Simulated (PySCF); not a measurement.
# C₄H₁₂Si: NMR shieldings, part 2 of 2

PySCF 2.14.0. Atoms count from 0. Earlier steps stand in the parts before.

## 6. NMR shieldings: PBE/x2c-SVPall-2c Si:us-x2c-SVPall-2c in water, spin-free

Job settings and geometry (Å):

```
{"job": {"xc": "PBE", "basis": {"default": "x2c-SVPall-2c", "Si": "us-x2c-SVPall-2c"}, "rel": "sf", "solvent": "water", "kind": "hnmr"}, "charge": 0, "multiplicity": 1}
C     -0.714901    -0.887107    -1.500911
Si    -0.002132     0.000242     0.000954
C      0.283245     1.814818    -0.420291
C     -1.209235    -0.128727     1.441804
C      1.636680    -0.796252     0.481509
H     -1.673906    -0.442947    -1.811461
H     -0.890303    -1.953260    -1.285280
H     -0.024002    -0.827997    -2.357269
H      0.699164     2.364066     0.439312
H     -0.658314     2.307274    -0.711795
H      0.989724     1.919225    -1.259404
H     -2.179362     0.329657     1.191324
H     -1.395322    -1.180289     1.713161
H     -0.817590     0.383590     2.335218
H      1.504773    -1.860489     0.734374
H      2.366016    -0.735022    -0.342152
H      2.078485    -0.295802     1.358127
```

Level: PBE/x2c-SVPall-2c Si:us-x2c-SVPall-2c GIAO NMR shielding, spin-free X2C, Gaussian nuclei, IEF-PCM water.

Output:

```text
spin-free SCF
coarse grid: 13408 points
cycle   1  E = -449.0274197922  dE = -6.929e-02  |g| = 7.642e-01  |ddm| = 3.802e+00
cycle   2  E = -448.8360797803  dE =  1.913e-01  |g| = 1.112e+00  |ddm| = 1.969e+00
cycle   3  E = -449.1885086288  dE = -3.524e-01  |g| = 1.903e-02  |ddm| = 1.217e+00
cycle   4  E = -449.1885728724  dE = -6.424e-05  |g| = 1.397e-02  |ddm| = 4.422e-02
cycle   5  E = -449.1886297819  dE = -5.691e-05  |g| = 8.727e-04  |ddm| = 1.889e-02
cycle   6  E = -449.1886298166  dE = -3.473e-08  |g| = 3.039e-04  |ddm| = 7.680e-04
final grid: 121224 points
cycle   7  E = -449.2710530331  dE = -1.009e-04  |g| = 1.486e-02  |ddm| = 3.411e-02
cycle   8  E = -449.2709895619  dE =  6.347e-05  |g| = 2.093e-02  |ddm| = 3.244e-02
cycle   9  E = -449.2711042439  dE = -1.147e-04  |g| = 8.134e-04  |ddm| = 2.041e-02
cycle  10  E = -449.2711043848  dE = -1.409e-07  |g| = 1.958e-04  |ddm| = 8.495e-04
cycle  11  E = -449.2711043884  dE = -3.570e-09  |g| = 5.305e-05  |ddm| = 1.999e-04
converged SCF energy = -449.2711043884
check of the scalar solution
cycle   1  E = -449.2711043884  dE = -4.493e+02  |FDS-SDF| = 5.305e-05
cycle   2  E = -449.2711043874  dE =  9.327e-10  |FDS-SDF| = 7.985e-05
converged, E = -449.2711043874

Field gradients (au) and densities at the nuclei (bohr^-3)
atom        Vxx        Vyy        Vzz        centre      nuclear mean
  0 C      0.0522     0.0525    -0.1047        113.823        113.823
  1 Si     0.0000     0.0009    -0.0009       1649.827       1649.815
  2 C      0.0523     0.0525    -0.1048        113.823        113.823
  3 C      0.0522     0.0523    -0.1045        113.823        113.823
  4 C      0.0522     0.0524    -0.1045        113.823        113.823
  5 H     -0.1480    -0.1559     0.3039          0.361          0.361
  6 H     -0.1478    -0.1557     0.3034          0.361          0.361
  7 H     -0.1477    -0.1555     0.3032          0.361          0.361
  8 H     -0.1479    -0.1559     0.3038          0.361          0.361
  9 H     -0.1477    -0.1557     0.3034          0.361          0.361
 10 H     -0.1477    -0.1556     0.3033          0.361          0.361
 11 H     -0.1478    -0.1556     0.3034          0.361          0.361
 12 H     -0.1478    -0.1556     0.3034          0.361          0.361
 13 H     -0.1478    -0.1556     0.3034          0.361          0.361
 14 H     -0.1478    -0.1557     0.3035          0.361          0.361
 15 H     -0.1477    -0.1556     0.3033          0.361          0.361
 16 H     -0.1477    -0.1556     0.3033          0.361          0.361

Core orbital energies (eV)
atom   shell        mean    spread
  1 Si 1s        -1781.994   0.000
  1 Si 2s         -137.005   0.000
  1 Si 2p          -93.083   0.000

Shielding tensors (ppm)
atom      isotropic    diamagn.    paramagn.     s11        s22        s33       span
  0 C       190.26      247.99      -57.73     187.37     187.44     195.97       8.60
  1 Si      335.65      887.01     -551.36     335.53     335.59     335.85       0.33
  2 C       190.22      247.98      -57.76     187.33     187.38     195.95       8.62
  3 C       190.29      247.94      -57.65     187.40     187.45     196.01       8.61
  4 C       190.25      247.96      -57.72     187.30     187.42     196.01       8.71
  5 H        31.17       30.63        0.54      27.37      28.64      37.51      10.14
  6 H        31.17       30.63        0.54      27.36      28.65      37.49      10.13
  7 H        31.17       30.64        0.53      27.37      28.67      37.48      10.11
  8 H        31.17       30.64        0.54      27.37      28.65      37.50      10.13
  9 H        31.17       30.63        0.54      27.37      28.65      37.49      10.12
 10 H        31.17       30.64        0.53      27.37      28.67      37.48      10.11
 11 H        31.17       30.62        0.55      27.36      28.65      37.50      10.14
 12 H        31.17       30.62        0.55      27.36      28.65      37.50      10.14
 13 H        31.17       30.63        0.55      27.36      28.66      37.50      10.13
 14 H        31.17       30.63        0.54      27.37      28.64      37.50      10.13
 15 H        31.17       30.64        0.53      27.37      28.65      37.50      10.13
 16 H        31.17       30.64        0.54      27.37      28.66      37.49      10.12
```

Run time: 15 s. Hardware: 1 thread of AMD EPYC 7R43, shared host; peak memory 0.93 GiB.

## 7. NMR shieldings: PBE/x2c-SVPall-2c Si:us-x2c-SVPall-2c in dichloromethane, spin–orbit

Settings changed since step 6:

```diff
@@ -1,2 +1,2 @@
-{"job": {"xc": "PBE", "basis": {"default": "x2c-SVPall-2c", "Si": "us-x2c-SVPall-2c"}, "rel": "sf", "solvent": "water", "kind": "hnmr"}, "charge": 0, "multiplicity": 1}
+{"job": {"xc": "PBE", "basis": {"default": "x2c-SVPall-2c", "Si": "us-x2c-SVPall-2c"}, "rel": "so", "solvent": "dichloromethane", "kind": "hnmr"}, "charge": 0, "multiplicity": 1}
 C     -0.714901    -0.887107    -1.500911
```

Method: PBE/x2c-SVPall-2c Si:us-x2c-SVPall-2c GIAO NMR shielding, X2C with spin-orbit coupling, screened-nuclear two-electron part, Gaussian nuclei, IEF-PCM dichloromethane.

Output:

```text
spin-free SCF
coarse grid: 13408 points
cycle   1  E = -449.0267187453  dE = -6.863e-02  |g| = 7.652e-01  |ddm| = 3.802e+00
cycle   2  E = -448.8324399525  dE =  1.943e-01  |g| = 1.117e+00  |ddm| = 1.982e+00
cycle   3  E = -449.1882743902  dE = -3.558e-01  |g| = 2.049e-02  |ddm| = 1.228e+00
cycle   4  E = -449.1883458136  dE = -7.142e-05  |g| = 1.544e-02  |ddm| = 4.851e-02
cycle   5  E = -449.1884149140  dE = -6.910e-05  |g| = 9.087e-04  |ddm| = 2.074e-02
cycle   6  E = -449.1884149557  dE = -4.168e-08  |g| = 3.110e-04  |ddm| = 8.212e-04
final grid: 121224 points
cycle   7  E = -449.2708408222  dE = -1.007e-04  |g| = 1.487e-02  |ddm| = 3.413e-02
cycle   8  E = -449.2707765463  dE =  6.428e-05  |g| = 2.100e-02  |ddm| = 3.259e-02
cycle   9  E = -449.2708921537  dE = -1.156e-04  |g| = 8.244e-04  |ddm| = 2.054e-02
cycle  10  E = -449.2708922971  dE = -1.433e-07  |g| = 2.091e-04  |ddm| = 8.769e-04
cycle  11  E = -449.2708923016  dE = -4.506e-09  |g| = 5.631e-05  |ddm| = 2.275e-04
converged SCF energy = -449.2708923016
two-component SCF
cycle   1  E = -449.2707803143  dE = -4.493e+02  |FDS-SDF| = 4.678e-02
cycle   2  E = -449.2709238744  dE = -1.436e-04  |FDS-SDF| = 8.114e-05
cycle   3  E = -449.2709238720  dE =  2.422e-09  |FDS-SDF| = 1.239e-04
cycle   4  E = -449.2709238762  dE = -4.242e-09  |FDS-SDF| = 1.049e-05
converged, E = -449.2709238762

Field gradients (au) and densities at the nuclei (bohr^-3)
atom        Vxx        Vyy        Vzz        centre      nuclear mean
  0 C      0.0524     0.0527    -0.1051        113.823        113.823
  1 Si     0.0000     0.0010    -0.0010       1649.827       1649.814
  2 C      0.0525     0.0527    -0.1051        113.823        113.823
  3 C      0.0524     0.0525    -0.1049        113.823        113.823
  4 C      0.0524     0.0525    -0.1049        113.823        113.823
  5 H     -0.1480    -0.1559     0.3039          0.361          0.361
  6 H     -0.1478    -0.1557     0.3035          0.361          0.361
  7 H     -0.1477    -0.1556     0.3032          0.361          0.361
  8 H     -0.1479    -0.1559     0.3038          0.361          0.361
  9 H     -0.1477    -0.1557     0.3034          0.361          0.361
 10 H     -0.1477    -0.1556     0.3033          0.361          0.361
 11 H     -0.1478    -0.1556     0.3034          0.361          0.361
 12 H     -0.1478    -0.1556     0.3034          0.361          0.361
 13 H     -0.1478    -0.1556     0.3034          0.361          0.361
 14 H     -0.1478    -0.1557     0.3035          0.361          0.361
 15 H     -0.1477    -0.1556     0.3033          0.361          0.361
 16 H     -0.1477    -0.1556     0.3033          0.361          0.361

Core orbital energies (eV)
atom   shell        mean    spread
  1 Si 1s        -1782.003   0.000
  1 Si 2s         -137.013   0.000
  1 Si 2p1/2       -93.500   0.000
  1 Si 2p3/2       -92.887   0.000

Shielding tensors (ppm)
atom      isotropic    diamagn.    paramagn.     s11        s22        s33       span
  0 C       190.15      247.44      -57.29     187.35     187.42     195.68       8.33
  1 Si      349.59      876.66     -527.06     349.47     349.53     349.79       0.32
  2 C       190.12      247.44      -57.32     187.32     187.37     195.67       8.35
  3 C       190.18      247.39      -57.21     187.39     187.43     195.73       8.34
  4 C       190.14      247.42      -57.27     187.29     187.41     195.73       8.44
  5 H        31.17       30.63        0.54      27.37      28.65      37.50      10.13
  6 H        31.17       30.63        0.55      27.37      28.67      37.49      10.11
  7 H        31.18       30.64        0.54      27.38      28.69      37.47      10.09
  8 H        31.18       30.64        0.54      27.38      28.66      37.49      10.12
  9 H        31.17       30.63        0.54      27.37      28.67      37.48      10.11
 10 H        31.18       30.64        0.54      27.38      28.68      37.47      10.09
 11 H        31.17       30.62        0.56      27.37      28.66      37.49      10.12
 12 H        31.17       30.62        0.56      27.37      28.66      37.49      10.12
 13 H        31.18       30.62        0.55      27.37      28.67      37.49      10.11
 14 H        31.17       30.63        0.54      27.38      28.66      37.49      10.12
 15 H        31.18       30.64        0.54      27.38      28.67      37.49      10.11
 16 H        31.18       30.63        0.54      27.37      28.67      37.48      10.11
```

Wall time 23 s (1 thread of AMD EPYC 7R43, shared host); peak memory 1.1 GiB.

From this job:

```csv
quantity,value
energy from spin-orbit coupling,0.0000 Eh
```

## 8. NMR shieldings: PBE/x2c-SVPall-2c Si:us-x2c-SVPall-2c in dichloromethane, spin-free

Settings changed since step 7:

```diff
@@ -1,2 +1,2 @@
-{"job": {"xc": "PBE", "basis": {"default": "x2c-SVPall-2c", "Si": "us-x2c-SVPall-2c"}, "rel": "so", "solvent": "dichloromethane", "kind": "hnmr"}, "charge": 0, "multiplicity": 1}
+{"job": {"xc": "PBE", "basis": {"default": "x2c-SVPall-2c", "Si": "us-x2c-SVPall-2c"}, "rel": "sf", "solvent": "dichloromethane", "kind": "hnmr"}, "charge": 0, "multiplicity": 1}
 C     -0.714901    -0.887107    -1.500911
```

Level: PBE/x2c-SVPall-2c Si:us-x2c-SVPall-2c GIAO NMR shielding, spin-free X2C, Gaussian nuclei, IEF-PCM dichloromethane.

Output:

```text
spin-free SCF
coarse grid: 13408 points
cycle   1  E = -449.0267187453  dE = -6.863e-02  |g| = 7.652e-01  |ddm| = 3.802e+00
cycle   2  E = -448.8324399525  dE =  1.943e-01  |g| = 1.117e+00  |ddm| = 1.982e+00
cycle   3  E = -449.1882743902  dE = -3.558e-01  |g| = 2.049e-02  |ddm| = 1.228e+00
cycle   4  E = -449.1883458136  dE = -7.142e-05  |g| = 1.544e-02  |ddm| = 4.851e-02
cycle   5  E = -449.1884149140  dE = -6.910e-05  |g| = 9.087e-04  |ddm| = 2.074e-02
cycle   6  E = -449.1884149557  dE = -4.168e-08  |g| = 3.110e-04  |ddm| = 8.212e-04
final grid: 121224 points
cycle   7  E = -449.2708408222  dE = -1.007e-04  |g| = 1.487e-02  |ddm| = 3.413e-02
cycle   8  E = -449.2707765463  dE =  6.428e-05  |g| = 2.100e-02  |ddm| = 3.259e-02
cycle   9  E = -449.2708921537  dE = -1.156e-04  |g| = 8.244e-04  |ddm| = 2.054e-02
cycle  10  E = -449.2708922971  dE = -1.433e-07  |g| = 2.091e-04  |ddm| = 8.769e-04
cycle  11  E = -449.2708923016  dE = -4.506e-09  |g| = 5.631e-05  |ddm| = 2.275e-04
converged SCF energy = -449.2708923016
check of the scalar solution
cycle   1  E = -449.2708923016  dE = -4.493e+02  |FDS-SDF| = 5.631e-05
cycle   2  E = -449.2708923006  dE =  9.583e-10  |FDS-SDF| = 8.278e-05
converged, E = -449.2708923006

Field gradients (au) and densities at the nuclei (bohr^-3)
atom        Vxx        Vyy        Vzz        centre      nuclear mean
  0 C      0.0524     0.0527    -0.1050        113.823        113.823
  1 Si     0.0000     0.0009    -0.0009       1649.828       1649.815
  2 C      0.0525     0.0527    -0.1051        113.823        113.823
  3 C      0.0524     0.0525    -0.1049        113.823        113.823
  4 C      0.0523     0.0525    -0.1049        113.823        113.823
  5 H     -0.1480    -0.1559     0.3039          0.361          0.361
  6 H     -0.1478    -0.1557     0.3034          0.361          0.361
  7 H     -0.1477    -0.1555     0.3032          0.361          0.361
  8 H     -0.1479    -0.1559     0.3038          0.361          0.361
  9 H     -0.1478    -0.1557     0.3034          0.361          0.361
 10 H     -0.1477    -0.1556     0.3033          0.361          0.361
 11 H     -0.1478    -0.1556     0.3034          0.361          0.361
 12 H     -0.1478    -0.1556     0.3034          0.361          0.361
 13 H     -0.1478    -0.1556     0.3034          0.361          0.361
 14 H     -0.1478    -0.1557     0.3035          0.361          0.361
 15 H     -0.1477    -0.1556     0.3034          0.361          0.361
 16 H     -0.1477    -0.1556     0.3033          0.361          0.361

Core orbital energies (eV)
atom   shell        mean    spread
  1 Si 1s        -1782.001   0.000
  1 Si 2s         -137.012   0.000
  1 Si 2p          -93.090   0.000

Shielding tensors (ppm)
atom      isotropic    diamagn.    paramagn.     s11        s22        s33       span
  0 C       190.11      247.93      -57.83     187.23     187.30     195.80       8.57
  1 Si      335.67      887.01     -551.33     335.54     335.60     335.87       0.33
  2 C       190.07      247.93      -57.86     187.19     187.24     195.78       8.60
  3 C       190.14      247.88      -57.74     187.26     187.31     195.85       8.59
  4 C       190.09      247.91      -57.81     187.16     187.28     195.84       8.68
  5 H        31.17       30.63        0.55      27.38      28.64      37.50      10.12
  6 H        31.17       30.63        0.55      27.37      28.66      37.49      10.11
  7 H        31.18       30.64        0.54      27.38      28.68      37.47      10.09
  8 H        31.18       30.63        0.54      27.38      28.65      37.50      10.11
  9 H        31.17       30.63        0.54      27.38      28.66      37.49      10.11
 10 H        31.18       30.64        0.54      27.38      28.67      37.48      10.09
 11 H        31.17       30.61        0.56      27.37      28.65      37.49      10.12
 12 H        31.17       30.62        0.56      27.37      28.65      37.49      10.12
 13 H        31.18       30.62        0.55      27.38      28.66      37.49      10.11
 14 H        31.17       30.63        0.55      27.38      28.65      37.50      10.12
 15 H        31.18       30.64        0.54      27.38      28.66      37.49      10.11
 16 H        31.17       30.63        0.54      27.38      28.66      37.48      10.10
```

Run time: 15 s. Hardware: 1 thread of AMD EPYC 7R43, shared host; peak memory 1 GiB.

## 9. Shieldings side by side

```csv
run,Si1,C0,C3,C2,C4,H7,H15,time
"step 3, PBE/x2c-SVPall-2c Si:us-x2c-SVPall-2c, spin–orbit",349.7,189.4,189.4,189.3,189.4,31.2,31.2,24 s
"step 4, PBE/x2c-SVPall-2c Si:us-x2c-SVPall-2c, spin-free",335.8,189.3,189.4,189.3,189.3,31.2,31.2,16 s
"step 5, PBE/x2c-SVPall-2c Si:us-x2c-SVPall-2c in water, spin–orbit",349.6,190.3,190.3,190.3,190.3,31.2,31.2,23 s
"step 6, PBE/x2c-SVPall-2c Si:us-x2c-SVPall-2c in water, spin-free",335.7,190.3,190.3,190.2,190.2,31.2,31.2,15 s
"step 7, PBE/x2c-SVPall-2c Si:us-x2c-SVPall-2c in dichloromethane, spin–orbit",349.6,190.2,190.2,190.1,190.1,31.2,31.2,23 s
"step 8, PBE/x2c-SVPall-2c Si:us-x2c-SVPall-2c in dichloromethane, spin-free",335.7,190.1,190.1,190.1,190.1,31.2,31.2,15 s
```

## 10. Summary of results

The summary covers parts 1 to 2.

| quantity | value |
| --- | --- |
| point group | Td |
| rotational constants (main isotopes) | 3.08, 3.08, 3.08 GHz |
| energy from spin-orbit coupling (step 3, PBE/x2c-SVPall-2c Si:us-x2c-SVPall-2c, spin–orbit) | 0.0000 Eh |
| shieldings (step 3, PBE/x2c-SVPall-2c Si:us-x2c-SVPall-2c, spin–orbit) | C0 189.4, Si1 349.7, C2 189.3, C3 189.4, C4 189.4 ppm |
| shieldings (step 4, PBE/x2c-SVPall-2c Si:us-x2c-SVPall-2c, spin-free) | C0 189.3, Si1 335.8, C2 189.3, C3 189.4, C4 189.3 ppm |
| energy from spin-orbit coupling (step 5, PBE/x2c-SVPall-2c Si:us-x2c-SVPall-2c in water, spin–orbit) | 0.0000 Eh |
| shieldings (step 5, PBE/x2c-SVPall-2c Si:us-x2c-SVPall-2c in water, spin–orbit) | C0 190.3, Si1 349.6, C2 190.3, C3 190.3, C4 190.3 ppm |
| shieldings (step 6, PBE/x2c-SVPall-2c Si:us-x2c-SVPall-2c in water, spin-free) | C0 190.3, Si1 335.7, C2 190.2, C3 190.3, C4 190.2 ppm |
| energy from spin-orbit coupling (step 7, PBE/x2c-SVPall-2c Si:us-x2c-SVPall-2c in dichloromethane, spin–orbit) | 0.0000 Eh |
| shieldings (step 7, PBE/x2c-SVPall-2c Si:us-x2c-SVPall-2c in dichloromethane, spin–orbit) | C0 190.2, Si1 349.6, C2 190.1, C3 190.2, C4 190.1 ppm |
| shieldings (step 8, PBE/x2c-SVPall-2c Si:us-x2c-SVPall-2c in dichloromethane, spin-free) | C0 190.1, Si1 335.7, C2 190.1, C3 190.1, C4 190.1 ppm |

Over 9 steps the energy fell by 0.143 eV; of the close pairs, C0–H6 changed most, 1.063 to 1.102 Å. No frequency check was run at this level, so the end point may be a saddle. Si1 moves most between the runs, by 14 ppm; the labels say what changes from run to run.
